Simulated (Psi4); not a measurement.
# UCAM-B3LYP/cc-pVTZ run of PO (SMILES O=[P])

Aim: the vertical doublet–quartet gap of PO at UCAM-B3LYP/cc-pVTZ, from 2 runs. The job is set up through a Python script.

The calculation is run with Psi4 1.11.

1 further run of the same task is left out (it didn't finish).

**Experimental background.**

Q: How long is the bond?
A: Ultraviolet spectroscopy gives an equilibrium length $r_e = 1.4759$ Å [6]. An older compiled distance is $147.4$ pm [5]. Another old value, $1.449$ Å [4], is too short: it disagrees with the rotational constant below, whereas $1.4759$ Å fits it.

Q: What is the rotational constant?
A: For $^{31}\mathrm{P}^{16}\mathrm{O}$ in its $X\,^2\Pi$ ground state, the compiled $B_e$ is $0.7337$ cm$^{-1}$ [1].

Q: How far is the ground state split?
A: The two components of $X\,^2\Pi$ lie $223.8$ cm$^{-1}$ apart, an old value read from the heads of electronic bands [8].

Q: How strongly does PO bind an electron?
A: Compiled electron affinities of the neutral radical are $1.092$ eV [3] and $1.11$ eV [2], the latter being the older value. Spin-orbit coupling lowers neutral PO by half the doublet splitting, so a calculation without it overestimates the affinity by roughly $0.01$ eV on this account.

Q: How strong is the bond?
A: The compiled bond energy is $141$ kcal/mol [7]. Zero-point vibration takes up roughly $2$ kcal/mol of the well depth, so a static calculation should give a larger figure than a dissociation energy counted from the lowest vibrational level.

Sources

[1] a printed reference work, on spectroscopic constants of diatomic molecules
[2] a printed reference work, on molecular dipole moments, polarizabilities and electron affinities
[3] a printed reference work, on electron affinities of atoms and small molecules
[4] a printed reference work, on dissociation energies and lengths of chemical bonds
[5] a printed reference work, on bond energies and lengths of gaseous monoxides
[6] a printed reference work, on gas-phase molecular structures of inorganic molecules
[7] a printed reference work, on lone pairs, electronegativity and diatomic bond energies
[8] a printed reference work, on spectroscopic constants of diatomic molecules

This is context; the session makes no direct comparison.

## 1. The structure to begin with

PO: 2 atoms, total charge 0, spin state doublet. As SMILES, `O=[P]`. Geometry: relaxed at PBE0-D4/def2-TZVP.

Bond lengths: O1–P2 1.474 Å.

## 2. Energy and gradient at UCAM-B3LYP/cc-pVTZ

op.py reads:

```python
import psi4

psi4.set_memory(2200000000)
psi4.set_num_threads(1)
psi4.set_output_file('output.dat', False)

mol = psi4.geometry("""
0 2
O      0.000000     0.000000    -0.009450
P      0.000000     0.000000     1.464540
units angstrom
symmetry c1
""")

options = {'reference': 'uks', 'puream': True, 'e_convergence': 1e-09, 'd_convergence': 1e-08, 'scf_type': 'pk', 'dft_radial_points': 99, 'dft_spherical_points': 590, 'maxiter': 100}
psi4.set_options(options)

e, wfn = psi4.gradient("cam-b3lyp/cc-pVTZ", molecule=mol, return_wfn=True)
psi4.oeprop(wfn, "DIPOLE", "WIBERG_LOWDIN_INDICES", "QUADRUPOLE", title="CAM-B3LYP")
print('gradient / Eh bohr^-1')
print(e.np.round(6))
print(f'energy = {wfn.energy():.10f} Eh')
```

Command:

```console
$ python op.py
```

output.dat:

```text
[...]
  Running in c1 symmetry.
[...]
  Nuclear repulsion =   43.081204947387704
[...]
  Multiplicity = 2
[...]
  Nalpha       = 12
  Nbeta        = 11
[...]
    Number of basis functions: 64
[...]
   @UKS iter   1:  -416.40313006048609   -3.69091e-01   1.05094e-02 ADIIS/DIIS
[...]
   @UKS iter  13:  -416.56849432110801   -5.00222e-12   6.20831e-09 DIIS
[...]
   @S^2 Observed:                7.552686242E-01
[...]
    Orbital Energies [Eh]
    ---------------------
    Alpha Occupied:
       1A    -77.231651     2A    -19.234434     3A     -6.692535
       4A     -4.858164     5A     -4.854773     6A     -4.851086
       7A     -1.107061     8A     -0.631948     9A     -0.479967
      10A     -0.458735    11A     -0.458157    12A     -0.258929
    Alpha Virtual:
      13A     -0.073743    14A      0.076119    15A      0.268343
      16A      0.299079    17A      0.300577    18A      0.308523
      19A      0.310092    20A      0.346107    21A      0.423851
      22A      0.433308    23A      0.574215    24A      0.713680
      25A      0.714071    26A      0.787358    27A      1.227772
[...]
  @UKS Final Energy:  -416.56849432110801
   => Energetics <=
    Nuclear Repulsion Energy =             43.0812049473877039
    One-Electron Energy =                -660.8329677113194975
    Two-Electron Energy =                 225.2544704638113728
    DFT Exchange-Correlation Energy =     -24.0712020209875561
    Empirical Dispersion Energy =           0.0000000000000000
    VV10 Nonlocal Energy =                  0.0000000000000000
    Total Energy =                       -416.5684943211080054
[...]
  -Total Gradient:
     Atom            X                  Y                   Z
    ------   -----------------  -----------------  -----------------
       1        0.000000000000     0.000000000000     0.003352368878
       2        0.000000000000    -0.000000000001    -0.003352485255
[...]
 Multipole Moments:
 ------------------------------------------------------------------------------------
     Multipole            Electronic (a.u.)      Nuclear  (a.u.)        Total (a.u.)
 ------------------------------------------------------------------------------------
 L = 1.  Multiply by 2.5417464519 to convert [e a0] to [Debye]
 Dipole X            :         -0.0000000            0.0000000           -0.0000000
 Dipole Y            :          0.0000000            0.0000000            0.0000000
 Dipole Z            :          1.3002634           -0.4665088            0.8337547
 Magnitude           :                                                    0.8337547
 L = 2.  Multiply by 1.3450342976 to convert [e a0^2] to [Debye ang]
 Quadrupole XX       :        -13.8869830            0.0000000          -13.8869830
 Quadrupole XY       :          0.0422476            0.0000000            0.0422476
[...]
```

The script printed:

```text
gradient / Eh bohr^-1
[[ 0.        0.        0.003352]
 [ 0.       -0.       -0.003352]]
energy = -416.5684943211 Eh
```

Run time: 12 s. Hardware: 1 thread of Intel Xeon 6975P-C (Granite Rapids), shared host; peak memory 0.64 GiB.

## 3. The quartet at the same level

op.xyz reads:

```xyz
2
OP
O      0.000000     0.000000    -0.009450
P      0.000000     0.000000     1.464540
```

op.py reads:

```python
import psi4

psi4.set_memory('2200 MB')
psi4.set_num_threads(1)
psi4.core.set_output_file('output.dat', False)

with open('op.xyz') as f:
    atoms = ''.join(f.readlines()[2:])
molecule = psi4.geometry('0 4\n' + atoms + 'symmetry c1\nno_reorient\nno_com')

psi4.set_options({
    'reference': 'uks',
    'puream': True,
    'e_convergence': 1e-09,
    'd_convergence': 1e-08,
    'scf_type': 'pk',
    'dft_radial_points': 99,
    'dft_spherical_points': 590,
    'maxiter': 100,
})

result, w = psi4.gradient("cam-b3lyp/cc-pVTZ", return_wfn=True)
print('gradient / Eh bohr^-1')
print(result.np.round(6))
print(f'energy = {w.energy():.10f} Eh')
for k, v in sorted(psi4.core.scalar_variables().items()):
    print(f'{k:45s} {v:18.10f}')
```

Command:

```console
$ python op.py
```

output.dat:

```text
[...]
  Running in c1 symmetry.
[...]
  Nuclear repulsion =   43.081204947387704
[...]
  Multiplicity = 4
[...]
  Nalpha       = 13
  Nbeta        = 10
[...]
    Number of basis functions: 64
[...]
   @UKS iter   1:  -416.24618728266915   -2.12148e-01   9.98469e-03 ADIIS/DIIS
[...]
   @UKS iter  13:  -416.40899784989148   -3.46745e-12   2.24825e-09 DIIS
[...]
   @S^2 Observed:                3.760291800E+00
[...]
    Orbital Energies [Eh]
    ---------------------
    Alpha Occupied:
       1A    -77.244278     2A    -19.269849     3A     -6.704299
       4A     -4.871293     5A     -4.866464     6A     -4.866464
       7A     -1.151573     8A     -0.684508     9A     -0.523244
      10A     -0.504875    11A     -0.504875    12A     -0.278542
      13A     -0.278542
    Alpha Virtual:
      14A      0.060444    15A      0.258325    16A      0.295772
      17A      0.295772    18A      0.298230    19A      0.298230
      20A      0.324441    21A      0.405859    22A      0.405859
      23A      0.552190    24A      0.694270    25A      0.694270
[...]
  @UKS Final Energy:  -416.40899784989148
   => Energetics <=
    Nuclear Repulsion Energy =             43.0812049473877039
    One-Electron Energy =                -660.3272493465740354
    Two-Electron Energy =                 224.9211846272049513
    DFT Exchange-Correlation Energy =     -24.0841380779101755
    Empirical Dispersion Energy =           0.0000000000000000
    VV10 Nonlocal Energy =                  0.0000000000000000
    Total Energy =                       -416.4089978498914775
[...]
 Multipole Moments:
 ------------------------------------------------------------------------------------
     Multipole            Electronic (a.u.)      Nuclear  (a.u.)        Total (a.u.)
 ------------------------------------------------------------------------------------
 L = 1.  Multiply by 2.5417464519 to convert [e a0] to [Debye]
 Dipole X            :          0.0000000            0.0000000            0.0000000
 Dipole Y            :         -0.0000000            0.0000000           -0.0000000
 Dipole Z            :        -40.7641141           41.3708292            0.6067151
 Magnitude           :                                                    0.6067151
[...]
  -Total Gradient:
     Atom            X                  Y                   Z
    ------   -----------------  -----------------  -----------------
       1       -0.000000000000    -0.000000000000     0.098418846837
       2       -0.000000000000    -0.000000000000    -0.098418959350
[...]
```

The script printed:

```text
gradient / Eh bohr^-1
[[-0.       -0.        0.098419]
 [-0.       -0.       -0.098419]]
energy = -416.4089978499 Eh
CURRENT ENERGY                                   -416.4089978499
CURRENT REFERENCE ENERGY                         -416.4089978499
DD SOLVATION ENERGY                                 0.0000000000
DFT FUNCTIONAL TOTAL ENERGY                      -416.4089978499
DFT TOTAL ENERGY                                 -416.4089978499
DFT VV10 ENERGY                                     0.0000000000
DFT XC ENERGY                                     -24.0841380779
GRID ELECTRONS ALPHA                               12.9999999835
GRID ELECTRONS BETA                                 9.9999999949
GRID ELECTRONS TOTAL                               22.9999999784
NUCLEAR REPULSION ENERGY                           43.0812049474
ONE-ELECTRON ENERGY                              -660.3272493466
PCM POLARIZATION ENERGY                             0.0000000000
PE ENERGY                                           0.0000000000
SCF ITERATION ENERGY                             -416.4089978499
SCF ITERATIONS                                     13.0000000000
SCF TOTAL ENERGY                                 -416.4089978499
TWO-ELECTRON ENERGY                               224.9211846272
XC GRID RADIAL POINTS                              99.0000000000
XC GRID SPHERICAL POINTS                          590.0000000000
XC GRID TOTAL POINTS                           110103.0000000000
```

Run time: 12 s. Hardware: 1 thread of Intel Xeon 6975P-C (Granite Rapids), shared host; peak memory 0.64 GiB.

## 4. Results

Level: UCAM-B3LYP/cc-pVTZ.

| quantity | value |
| --- | --- |
| doublet: total energy | -416.56849 Eh |
| doublet: dipole moment | 2.12 D |
| doublet: HOMO energy (highest over α and β) | -7.05 eV |
| doublet: LUMO energy (lowest over α and β) | -2.01 eV |
| doublet: ⟨S²⟩ | 0.755 |
| doublet: largest force on an atom | 0.172 eV/Å |
| quartet: total energy | -416.40900 Eh |
| quartet: dipole moment | 1.54 D |
| quartet: HOMO energy (highest over α and β) | -7.58 eV |
| quartet: LUMO energy (lowest over α and β) | -6.32 eV |
| quartet: ⟨S²⟩ | 3.760 |
| quartet: largest force on an atom | 5.061 eV/Å |
| vertical energy of the quartet above the doublet | 4.340 eV |

**Reading.** At this shape the quartet lies 4.34 eV (100 kcal/mol) above the doublet.
